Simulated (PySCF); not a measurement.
**AsF3 (arsenic trifluoride) at BHLYP/cc-pVDZ**

What is the vertical singlet–triplet gap of AsF3 (arsenic trifluoride) at BHLYP/cc-pVDZ? Input form: a Python script.

The calculation is run with PySCF 2.14.0.

2 further runs of the same task are left out: 2 set aside as unsound or not needed. Runs told in other sessions of the task aren't counted.

**Experimental background.**

Arsenic trifluoride is a pyramidal molecule of C₃ᵥ symmetry. The values below are for the gas and are taken from reference works.

The As–F bond length is given as 1.706 Å [8], as 1.710 Å from electron diffraction and microwave work [7], and, in an older value, as 1.712 ± 0.005 Å [9]. The F–As–F angle is given as 95.8° [5], 95.9°, again from electron diffraction and microwave work [7], and 96.2° [6]. These values span 0.006 Å and 0.4°. A rotational constant of 0.1961011 cm⁻¹ is listed [10]; its size matches B, for rotation about an axis perpendicular to the threefold axis. Arsenic and fluorine each have a single stable isotope, so it refers to one isotopologue.

The vibrational frequencies are 738.5 cm⁻¹ for the symmetric stretch ν₁ (A₁), 336.8 cm⁻¹ for the symmetric bend ν₂ (A₁), 698.8 cm⁻¹ for the degenerate stretch ν₃ (E) and 262.0 cm⁻¹ for the degenerate bend ν₄ (E) [4]. Anharmonicity places observed stretching fundamentals below the harmonic frequencies, here by roughly 1%, which is far more than the last quoted digit.

The electric dipole moment is 2.59 ± 0.05 D [3]. In the ultraviolet photoelectron spectrum the first band, assigned to ionisation from an a₁ orbital, has a vertical energy of 13.00 eV [11].

The enthalpy of formation of the gas from the elements is −187.80 kcal/mol at 298 K and −186.82 kcal/mol at 0 K [2]. An older compilation gives −218.3 kcal/mol at 25 °C [1]; this is about 30 kcal/mol more negative than the usual value, near −188 kcal/mol, and is doubtful. Zero-point energy is greater in the molecule than in the elements from which it forms, so a static reaction energy should be more negative than the 0 K enthalpy, by roughly 2 kcal/mol.

Sources

[1] a printed reference work, on standard heats of formation of inorganic compounds
[2] a printed reference work, on standard thermochemical data for arsenic and barium compounds
[3] a printed reference work, on gas-phase electric dipole moments of inorganic molecules
[4] a printed reference work, on vibrational frequencies of pyramidal inorganic molecules and ions
[5] a printed reference work, on bond angles and electron pair repulsion in molecules
[6] a printed reference work, on shapes of AB3 molecules and bond angles
[7] a printed reference work, on gas-phase structures of small inorganic molecules
[8] a printed reference work, on bond lengths and angles of gas-phase molecules
[9] a printed reference work, on bonding and structure of organoarsenic and organoantimony compounds
[10] a printed reference work, on rotational constants and geometries of four-atomic molecules
[11] a printed reference work, on ultraviolet photoelectron ionization energies of small molecules

The runs below aren't set against these values.

**1. The structure to begin with**

AsF3 has 4 atoms, charge 0, and is taken as a singlet. As SMILES, `F[As](F)F`. The shape comes from GFN2-xTB, which is rough for such elements, and wasn't checked as a minimum.

Bond lengths: F1–As2 1.720 Å, As2–F3 1.720 Å, As2–F4 1.720 Å. Angles: F1–As2–F3 92.9°, F1–As2–F4 92.8°, F3–As2–F4 92.8°.

**2. The energy at BHLYP/cc-pVDZ**

The input, geometry.xyz:

```xyz
4

F     -0.422490     0.400770     1.336680
As    -0.493240    -0.488210    -0.134190
F      1.191490    -0.833320    -0.106760
F     -0.275770     0.920760    -1.095730
```

The input, run.py:

```python
from pyscf import gto, dft

mol = gto.M(
    atom='geometry.xyz',
    basis='cc-pvdz',
    verbose=3,
    max_memory=1860,
)

ks = dft.RKS(mol, xc='bhandhlyp')
ks.grids.level = 5
ks.conv_tol = 1e-10
ks.kernel()
if not ks.converged:
    ks = ks.newton().run(ks.mo_coeff, ks.mo_occ)

energy = ks.e_tot
print('Final energy', energy)
```

Command:

```sh
$ OMP_NUM_THREADS=1 python run.py
```

Log:

```text
converged SCF energy = -2535.31956000442
Final energy -2535.319560004424
```

Run time: 11 s. Hardware: 1 thread of Arm Neoverse V2, shared host; peak memory 0.36 GiB.

**3. The triplet at the same level**

The input, run.py:

```python
from pyscf import gto, dft

system = gto.M(
    atom='''
F     -0.798390     0.757346     2.525959
As    -0.932089    -0.922583    -0.253582
F      2.251590    -1.574747    -0.201747
F     -0.521130     1.739984    -2.070630
''',
    charge=0,
    unit='bohr',
    verbose=3,
    spin=2,
    basis='cc-pvdz',
    max_memory=1860,
)

mf = dft.UKS(system)
mf.xc = 'bhandhlyp'
mf.grids.level = 5
mf.conv_tol = 1e-10
mf.kernel()
if not mf.converged:
    mf = mf.newton().run(mf.mo_coeff, mf.mo_occ)

etot = mf.e_tot
print(f'total energy: {etot:.8f} hartree')
```

Command:

```sh
$ OMP_NUM_THREADS=1 python run.py
```

Log:

```text
WARN: HOMO -0.036699583524773 >= LUMO -0.380404346097778

WARN: HOMO -0.214848963387231 >= LUMO -0.273873543047279

WARN: HOMO -0.187388856595256 >= LUMO -0.255156251971406

WARN: HOMO -0.180698948761876 >= LUMO -0.232306986745419

WARN: HOMO -0.183343345797024 >= LUMO -0.231664090269874

WARN: HOMO -0.183209515687345 >= LUMO -0.231237199553199

WARN: HOMO -0.183180580948819 >= LUMO -0.23107506055457

WARN: HOMO -0.183229951036914 >= LUMO -0.231102841597702

WARN: HOMO -0.183200359081365 >= LUMO -0.231068799947412

WARN: HOMO -0.183189705406904 >= LUMO -0.231061083889257

WARN: HOMO -0.183196552450664 >= LUMO -0.23106724768533

WARN: HOMO -0.183195192377373 >= LUMO -0.231067775698598

WARN: HOMO -0.183196984728499 >= LUMO -0.231066631500509

WARN: HOMO -0.183196902753682 >= LUMO -0.231066322524312

WARN: HOMO -0.183197185107693 >= LUMO -0.23106667339999

WARN: HOMO -0.183197050079866 >= LUMO -0.231066586537439

WARN: HOMO -0.18319709461376 >= LUMO -0.23106667309362

WARN: HOMO -0.183197443770884 >= LUMO -0.231066973189846

WARN: HOMO -0.183200134567043 >= LUMO -0.231066600386103

WARN: HOMO -0.183220821439566 >= LUMO -0.231067204211007

WARN: HOMO -0.183218631454668 >= LUMO -0.231067206334605

WARN: HOMO -0.183251636963119 >= LUMO -0.23106758500005

WARN: HOMO -0.183235660168983 >= LUMO -0.23106795031683

WARN: HOMO -0.183265838835092 >= LUMO -0.231069051637394

WARN: HOMO -0.183240769471277 >= LUMO -0.231069087081172

WARN: HOMO -0.183259195162863 >= LUMO -0.231069068594481

WARN: HOMO -0.183198304996248 >= LUMO -0.231069568769806

WARN: HOMO -0.183203662501631 >= LUMO -0.231069337118071

WARN: HOMO -0.183203638792339 >= LUMO -0.231069398187514

WARN: HOMO -0.183200123699404 >= LUMO -0.23106929717508

converged SCF energy = -2535.08767587925  <S^2> = 2.0098893  2S+1 = 3.0065856
total energy: -2535.08767588 hartree
```

It took 46 s on 1 thread of Arm Neoverse V2, shared host; peak memory 0.38 GiB.

**4. What came out**

Level: BHLYP/cc-pVDZ.

| quantity | value |
| --- | --- |
| singlet: total energy | -2535.31956 Eh |
| singlet: dipole moment | 3.19 D |
| singlet: HOMO energy | -11.25 eV |
| singlet: LUMO energy | 0.03 eV |
| singlet: HOMO–LUMO gap | 11.28 eV |
| triplet: total energy | -2535.08768 Eh |
| triplet: dipole moment | 2.93 D |
| triplet: HOMO energy (highest over α and β) | -4.99 eV |
| triplet: ⟨S²⟩ | 2.010 |
| vertical energy of the triplet above the singlet | 6.310 eV |

What this shows: At this shape the triplet lies 6.31 eV (609 kJ/mol) above the singlet. Mulliken charges (singlet) run from -0.40 on F1 to +1.19 on As2. Mulliken charges (triplet) run from -0.34 on F3 to +0.98 on As2.
